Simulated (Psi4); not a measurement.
# SiF4 (silicon tetrafluoride) at MP2/def2-TZVP (density fitting, density fitting for correlation, sweep point 3), part 2 of 2

Psi4 1.11.

## 3. The triplet

input.inp reads:

```
memory 1600 MB

molecule mol {
  0 3
  F      0.27060878    -1.49653081     2.52932283
  Si     0.00000000     0.00000000     0.00000000
  F     -1.97873223     2.16264037     0.34345772
  F     -0.90183400    -1.82889584    -2.13357638
  F      2.60995744     1.16278628    -0.73920417
  units bohr
  symmetry c1
}

set reference uhf
set puream true
set scf_type df
set num_frozen_docc 0
set maxiter 100

energy_value, wavefunction = energy('mp2/def2-TZVP', return_wfn=True)
print_variables()
```

Run with:

```
$ psi4 input.inp input.out -n 1
```

input.out:

```text
Psi4 1.11 release

   => Loading Basis Set <=

    Name: DEF2-TZVP
    Role: ORBITAL
    Keyword: BASIS

         ---------------------------------------------------------
                                   SCF
                              UHF Reference
                        1 Threads,   1525 MiB Core
         ---------------------------------------------------------

  ==> Geometry <==

    Molecular point group: c1
    Full point group: C1

    Geometry (in Bohr), charge = 0, multiplicity = 3:

       Center              X                  Y                   Z               Mass
    ------------   -----------------  -----------------  -----------------  -----------------
         F            0.270608781827    -1.496530810000     2.529322830000    18.998403162730
         SI           0.000000001827    -0.000000000000     0.000000000000    27.976926534650
         F           -1.978732228173     2.162640370000     0.343457720000    18.998403162730
         F           -0.901833998173    -1.828895840000    -2.133576380000    18.998403162730
         F            2.609957441827     1.162786280000    -0.739204170000    18.998403162730

  Running in c1 symmetry.

  Rotational constants: A =      0.13642  B =      0.13642  C =      0.13642 [cm^-1]
  Rotational constants: A =   4089.80896  B =   4089.68736  C =   4089.67880 [MHz]
  Nuclear repulsion =  271.610939672797542

  Charge       = 0
  Multiplicity = 3
  Electrons    = 50
  Nalpha       = 26
  Nbeta        = 24

  ==> Algorithm <==

  SCF Algorithm Type is DF.
  DIIS enabled.
  MOM disabled.
  Fractional occupation disabled.
  Guess Type is SAD.
  Energy threshold   = 1.00e-08
  Density threshold  = 1.00e-08
  Integral threshold = 1.00e-12

  ==> Primary Basis <==

  Basis Set: DEF2-TZVP
    Blend: DEF2-TZVP
    Number of shells: 57
    Number of basis functions: 161
    Number of Cartesian functions: 186
    Spherical Harmonics?: true
    Max angular momentum: 3

   => Loading Basis Set <=

    Name: (DEF2-TZVP AUX)
    Role: JKFIT
    Keyword: DF_BASIS_SCF

  ==> Integral Setup <==

  DFHelper Memory: AOs need 0.087 GiB; user supplied 1.118 GiB.
  SCF_SUBTYPE=INCORE selected. In-core MEM_DF algorithm will be used.
  Using in-core AOs.

  ==> MemDFJK: Density-Fitted J/K Matrices <==

    J tasked:                   Yes
    K tasked:                   Yes
    wK tasked:                   No
    Memory [MiB]:              1144
    Algorithm:                 Core
    Schwarz Cutoff:           1E-12
    Mask sparsity (%):       4.4829
    Fitting Condition:        1E-10

   => Auxiliary Basis Set <=

  Basis Set: (DEF2-TZVP AUX)
    Blend: DEF2-UNIVERSAL-JKFIT
    Number of shells: 138
    Number of basis functions: 436
    Number of Cartesian functions: 527
    Spherical Harmonics?: true
    Max angular momentum: 4

  Minimum eigenvalue in the overlap matrix is 3.9997323587E-03.
  Reciprocal condition number of the overlap matrix is 8.4692489944E-04.
    Using symmetric orthogonalization.

  ==> Pre-Iterations <==

  SCF Guess: Superposition of Atomic Densities via on-the-fly atomic UHF (no occupation information).

   -------------------------
    Irrep   Nso     Nmo
   -------------------------
     A        161     161
   -------------------------
    Total     161     161
   -------------------------

  ==> Iterations <==

                           Total Energy        Delta E     RMS |[F,P]|

   @DF-UHF iter SAD:  -686.07525438403036   -6.86075e+02   0.00000e+00
   @DF-UHF iter   1:  -686.58831330371515   -5.13059e-01   2.62742e-03 DIIS/ADIIS
   @DF-UHF iter   2:  -686.64147019633174   -5.31569e-02   1.55404e-03 DIIS/ADIIS
   @DF-UHF iter   3:  -686.66336439356735   -2.18942e-02   5.06582e-04 DIIS/ADIIS
   @DF-UHF iter   4:  -686.67260749794650   -9.24310e-03   3.12926e-04 DIIS/ADIIS
   @DF-UHF iter   5:  -686.68178133219385   -9.17383e-03   3.02481e-04 DIIS/ADIIS
   @DF-UHF iter   6:  -686.68940701536656   -7.62568e-03   2.28332e-04 DIIS/ADIIS
   @DF-UHF iter   7:  -686.69631381458510   -6.90680e-03   2.33221e-04 DIIS/ADIIS
   @DF-UHF iter   8:  -686.69710602301859   -7.92208e-04   2.42990e-04 DIIS/ADIIS
   @DF-UHF iter   9:  -686.69384001943308    3.26600e-03   1.88145e-04 DIIS/ADIIS
[... 26 lines of further cycles ...]
   @DF-UHF iter  36:  -686.69921948600245   -5.42453e-08   2.81662e-07 DIIS
   @DF-UHF iter  37:  -686.69921949578804   -9.78559e-09   1.98233e-07 DIIS
   @DF-UHF iter  38:  -686.69921950195578   -6.16774e-09   1.43340e-07 DIIS
   @DF-UHF iter  39:  -686.69921950470530   -2.74952e-09   7.92214e-08 DIIS
   @DF-UHF iter  40:  -686.69921950563912   -9.33824e-10   3.67500e-08 DIIS
   @DF-UHF iter  41:  -686.69921950577464   -1.35515e-10   2.59412e-08 DIIS
   @DF-UHF iter  42:  -686.69921950584353   -6.88942e-11   1.76200e-08 DIIS
   @DF-UHF iter  43:  -686.69921950589651   -5.29781e-11   1.18485e-08 DIIS
   @DF-UHF iter  44:  -686.69921950595972   -6.32099e-11   1.04171e-08 DIIS
   @DF-UHF iter  45:  -686.69921950597814   -1.84173e-11   6.89784e-09 DIIS
  Energy and wave function converged.

  ==> Post-Iterations <==

   @Spin Contamination Metric:   4.236832329E-02
   @S^2 Expected:                2.000000000E+00
   @S^2 Observed:                2.042368323E+00
   @S   Expected:                1.000000000E+00
   @S   Observed:                1.000000000E+00

    Orbital Energies [Eh]
    ---------------------

    Alpha Occupied:

       1A    -68.923546     2A    -26.500361     3A    -26.500354
       4A    -26.328304     5A    -26.328295     6A     -6.264455
       7A     -4.372654     8A     -4.369778     9A     -4.367836
      10A     -1.820125    11A     -1.805231    12A     -1.649103
      13A     -1.631886    14A     -0.971162    15A     -0.911760
      16A     -0.909771    17A     -0.893611    18A     -0.859915
      19A     -0.838752    20A     -0.794157    21A     -0.752752
      22A     -0.721160    23A     -0.708076    24A     -0.689899
      25A     -0.676013    26A     -0.134329

    Alpha Virtual:

      27A      0.146093    28A      0.150132    29A      0.154923
      30A      0.314409    31A      0.334447    32A      0.341629
      33A      0.374214    34A      0.484285    35A      0.496145
      36A      0.512509    37A      0.515816    38A      0.521903
      39A      0.651775    40A      0.704853    41A      0.712728
      42A      0.720437    43A      0.730333    44A      0.741907
      45A      0.746730    46A      0.791088    47A      0.796351
      48A      0.908846    49A      0.910086    50A      0.912117
      51A      1.042440    52A      1.057854    53A      1.097639
      54A      1.118922    55A      1.190001    56A      1.210246
      57A      1.222976    58A      1.225494    59A      1.227902
      60A      1.322651    61A      1.345180    62A      1.359503
      63A      1.478283    64A      1.485710    65A      1.495421
      66A      1.608490    67A      1.781317    68A      1.794090
      69A      1.804900    70A      2.123322    71A      2.129204
      72A      2.179372    73A      2.184999    74A      2.221485
      75A      2.394832    76A      2.434374    77A      2.449550
      78A      2.696225    79A      2.725253    80A      2.766086
      81A      2.766320    82A      2.790416    83A      2.823834
      84A      2.844838    85A      2.854160    86A      2.866071
      87A      2.878945    88A      2.930558    89A      2.968754
      90A      3.552707    91A      3.597208    92A      3.630292
      93A      3.668840    94A      3.744625    95A      3.755537
      96A      3.777406    97A      3.787408    98A      3.906761
      99A      4.067051   100A      4.138770   101A      4.189977
     102A      4.280490   103A      4.443440   104A      4.513060
     105A      4.554629   106A      6.735278   107A      6.750255
     108A      6.770966   109A      7.184169   110A      7.187254
     111A      7.202772   112A      7.203316   113A      7.210523
     114A      7.218653   115A      7.228321   116A      7.257589
     117A      7.257840   118A      7.263132   119A      7.270418
     120A      7.293919   121A      7.315052   122A      7.346998
     123A      7.352395   124A      7.359439   125A      7.367582
     126A      7.375971   127A      7.394598   128A      7.398895
     129A      7.413470   130A      7.416416   131A      7.427986
     132A      7.456271   133A      7.458950   134A      7.720256
     135A      7.754629   136A      7.788775   137A      8.679483
     138A      8.681020   139A      8.718914   140A      8.756552
     141A      8.819376   142A      8.887240   143A      8.942382
     144A      8.944349   145A      9.064914   146A      9.097425
     147A      9.104154   148A      9.119656   149A      9.143797
     150A      9.222498   151A      9.233884   152A      9.243102
     153A      9.252380   154A      9.323807   155A      9.410534
     156A      9.464613   157A     12.272058   158A     58.514185
     159A     58.588377   160A     58.710666   161A     58.749315

    Beta Occupied:

       1A    -68.920954     2A    -26.459624     3A    -26.459600
       4A    -26.324294     5A    -26.324283     6A     -6.259117
       7A     -4.371548     8A     -4.368298     9A     -4.366151
      10A     -1.694604    11A     -1.666656    12A     -1.632797
      13A     -1.619903    14A     -0.907543    15A     -0.861652
      16A     -0.825127    17A     -0.803631    18A     -0.782650
      19A     -0.735793    20A     -0.711767    21A     -0.702741
      22A     -0.683984    23A     -0.673915    24A     -0.550798

    Beta Virtual:

      25A     -0.243109    26A      0.145212    27A      0.180225
      28A      0.192218    29A      0.199014    30A      0.355624
      31A      0.372700    32A      0.378210    33A      0.416688
      34A      0.504614    35A      0.512164    36A      0.529721
      37A      0.539866    38A      0.566681    39A      0.667153
      40A      0.723980    41A      0.735194    42A      0.740491
      43A      0.746689    44A      0.752131    45A      0.796868
      46A      0.798859    47A      0.804443    48A      0.918974
      49A      0.925594    50A      0.926402    51A      1.061929
      52A      1.074603    53A      1.104770    54A      1.124099
      55A      1.210438    56A      1.217211    57A      1.228963
      58A      1.235641    59A      1.236220    60A      1.346693
      61A      1.355340    62A      1.368274    63A      1.497495
      64A      1.502618    65A      1.503908    66A      1.624794
      67A      1.790864    68A      1.804020    69A      1.815790
      70A      2.167127    71A      2.171671    72A      2.197532
      73A      2.206577    74A      2.227218    75A      2.432147
      76A      2.448650    77A      2.460537    78A      2.721385
      79A      2.773650    80A      2.782267    81A      2.800872
      82A      2.802190    83A      2.846628    84A      2.848949
      85A      2.863184    86A      2.874429    87A      2.900453
      88A      2.944865    89A      2.973746    90A      3.613711
      91A      3.648569    92A      3.687537    93A      3.731361
      94A      3.761095    95A      3.762959    96A      3.782272
      97A      3.791065    98A      3.928135    99A      4.092799
     100A      4.150845   101A      4.191798   102A      4.313299
     103A      4.488083   104A      4.531157   105A      4.562742
     106A      6.744041   107A      6.759580   108A      6.774298
     109A      7.219555   110A      7.223277   111A      7.241171
     112A      7.241375   113A      7.243639   114A      7.246095
     115A      7.254501   116A      7.271597   117A      7.273674
     118A      7.291044   119A      7.291160   120A      7.314052
     121A      7.341279   122A      7.348091   123A      7.353265
     124A      7.364340   125A      7.369798   126A      7.381598
     127A      7.400515   128A      7.401880   129A      7.417829
     130A      7.419567   131A      7.433997   132A      7.462413
     133A      7.464855   134A      7.735386   135A      7.766946
     136A      7.793426   137A      8.747101   138A      8.757681
     139A      8.771729   140A      8.800593   141A      8.826372
     142A      8.920167   143A      8.953939   144A      8.964336
     145A      9.134272   146A      9.135259   147A      9.147284
     148A      9.151382   149A      9.163046   150A      9.229107
     151A      9.241148   152A      9.251266   153A      9.257708
     154A      9.361511   155A      9.426131   156A      9.469884
     157A     12.278441   158A     58.536469   159A     58.612654
     160A     58.715794   161A     58.752284

    Final Occupation by Irrep:
              A
    DOCC [    24 ]
    SOCC [     2 ]
    NA   [    26 ]
    NB   [    24 ]

  @DF-UHF Final Energy:  -686.69921950597814

   => Energetics <=

    Nuclear Repulsion Energy =            271.6109396727975422
    One-Electron Energy =               -1497.1896007279890455
    Two-Electron Energy =                 538.8794415492134249
    Total Energy =                       -686.6992195059781352

  UHF NO Occupations:
  HONO-2 :   24  A 1.9809535
  HONO-1 :   25  A 1.0000000
  HONO-0 :   26  A 1.0000000
  LUNO+0 :   27  A 0.0190465
  LUNO+1 :   28  A 0.0008893
  LUNO+2 :   29  A 0.0005624
  LUNO+3 :   30  A 0.0002275

Computation Completed

Properties will be evaluated at   0.000000,   0.000000,   0.000000 [a0]

Properties computed using the SCF density matrix

 Multipole Moments:

 ------------------------------------------------------------------------------------
     Multipole            Electronic (a.u.)      Nuclear  (a.u.)        Total (a.u.)
 ------------------------------------------------------------------------------------

 L = 1.  Multiply by 2.5417464519 to convert [e a0] to [Debye]
 Dipole X            :          0.0218418            0.0000000            0.0218418
 Dipole Y            :         -0.0085525           -0.0000000           -0.0085525
 Dipole Z            :         -0.0367137           -0.0000000           -0.0367137
 Magnitude           :                                                    0.0435672

 ------------------------------------------------------------------------------------

	total time  =          7 seconds =       0.12 minutes

  //>>>>>>>>>>>>>>>>>>>>>>>>>>>>>>>>>>>//
  //               DFMP2               //
  //<<<<<<<<<<<<<<<<<<<<<<<<<<<<<<<<<<<//

   => Loading Basis Set <=

    Name: (DEF2-TZVP AUX)
    Role: RIFIT
    Keyword: DF_BASIS_MP2

	 --------------------------------------------------------
	                          DF-MP2
	      2nd-Order Density-Fitted Moller-Plesset Theory
	              UMP2 Wavefunction,   1 Threads

	 --------------------------------------------------------

	 --------------------------------------------------------
	                 NBF =   161, NAUX =   417
	 --------------------------------------------------------
	   CLASS    FOCC     OCC    AOCC    AVIR     VIR    FVIR
	   ALPHA       0      26      26     135     135       0
	    BETA       0      24      24     137     137       0
	 --------------------------------------------------------

	-----------------------------------------------------------
	 ==================> DF-MP2 Energies <====================
	-----------------------------------------------------------
	 Reference Energy          =    -686.6992195059781352 [Eh]
	 Singles Energy            =      -0.0000000000000000 [Eh]
	 Same-Spin Energy          =      -0.3426177494622676 [Eh]
	 Opposite-Spin Energy      =      -0.9520647753928659 [Eh]
	 Correlation Energy        =      -1.2946825248551335 [Eh]
	 Total Energy              =    -687.9939020308332829 [Eh]
	-----------------------------------------------------------
	 ================> DF-SCS-MP2 Energies <==================
	-----------------------------------------------------------
	 SCS Same-Spin Scale       =       0.3333333333333333 [-]
	 SCS Opposite-Spin Scale   =       1.2000000000000000 [-]
	 SCS Same-Spin Energy      =      -0.1142059164874225 [Eh]
	 SCS Opposite-Spin Energy  =      -1.1424777304714391 [Eh]
	 SCS Correlation Energy    =      -1.2566836469588616 [Eh]
	 SCS Total Energy          =    -687.9559031529370259 [Eh]
	-----------------------------------------------------------

	total time  =          1 seconds =       0.02 minutes

  Variable Map:
  ----------------------------------------------------------------------------
  "CURRENT CORRELATION ENERGY"           =>      -1.294682524855
  "CURRENT ENERGY"                       =>    -687.993902030833
  "CURRENT REFERENCE ENERGY"             =>    -686.699219505978
  "CUSTOM SCS-MP2 CORRELATION ENERGY"    =>      -1.256683646959
  "CUSTOM SCS-MP2 TOTAL ENERGY"          =>    -687.955903152937
  "DD SOLVATION ENERGY"                  =>       0.000000000000
  "HF KINETIC ENERGY"                    =>     687.315820318470
  "HF POTENTIAL ENERGY"                  =>   -1374.015039824448
  "HF TOTAL ENERGY"                      =>    -686.699219505978
  "HF VIRIAL RATIO"                      =>       1.999102885756
  "MP2 CORRELATION ENERGY"               =>      -1.294682524855
  "MP2 DOUBLES ENERGY"                   =>      -1.294682524855
  "MP2 OPPOSITE-SPIN CORRELATION ENERGY" =>      -0.952064775393
  "MP2 SAME-SPIN CORRELATION ENERGY"     =>      -0.342617749462
  "MP2 SINGLES ENERGY"                   =>      -0.000000000000
  "MP2 TOTAL ENERGY"                     =>    -687.993902030833
  "NUCLEAR REPULSION ENERGY"             =>     271.610939672798
  "ONE-ELECTRON ENERGY"                  =>   -1497.189600727989
  "PCM POLARIZATION ENERGY"              =>       0.000000000000
  "PE ENERGY"                            =>       0.000000000000
  "SCF ITERATION ENERGY"                 =>    -686.699219505978
  "SCF ITERATIONS"                       =>      45.000000000000
  "SCF TOTAL ENERGY"                     =>    -686.699219505978
  "SCS-MP2 CORRELATION ENERGY"           =>      -1.256683646959
  "SCS-MP2 TOTAL ENERGY"                 =>    -687.955903152937
  "TWO-ELECTRON ENERGY"                  =>     538.879441549213

  Array Variable Map:
  ----------------------------------------------------------------------------
  "CURRENT DIPOLE"                       =>       0.021841759416 ... -0.036713654787 1 by 3
  "SCF DIPOLE"                           =>       0.021841759416 ... -0.036713654787 1 by 3
  "SCF TOTAL ENERGIES"                   =>    -686.075254384030 ... -686.699219505978 1 by 46

    Psi4 run time: 0:00:08.68
```

Run time: 10 s. Hardware: 1 thread of Intel Xeon at 2.70GHz, shared host; peak memory 0.3 GiB.

## 4. Results

What follows sums up all 2 parts.

Level: MP2/def2-TZVP (density fitting, density fitting for correlation, sweep point 3).

| quantity | value |
| --- | --- |
| singlet: total energy | -688.46267 Eh |
| singlet: HOMO energy (Hartree–Fock orbitals) | -18.47 eV |
| singlet: LUMO energy (Hartree–Fock orbitals) | 3.99 eV |
| singlet: HOMO–LUMO gap (Hartree–Fock orbitals) | 22.46 eV |
| singlet: correlation energy | -1282.5 mEh |
| triplet: total energy | -687.99390 Eh |
| triplet: HOMO energy (Hartree–Fock orbitals) (highest over α and β) | -3.66 eV |
| triplet: correlation energy | -1294.7 mEh |
| triplet: ⟨S²⟩ of the reference determinant | 2.042 |
| vertical energy of the triplet above the singlet | 12.756 eV |

**Reading.** At this shape the triplet lies 12.76 eV (294 kcal/mol) above the singlet.
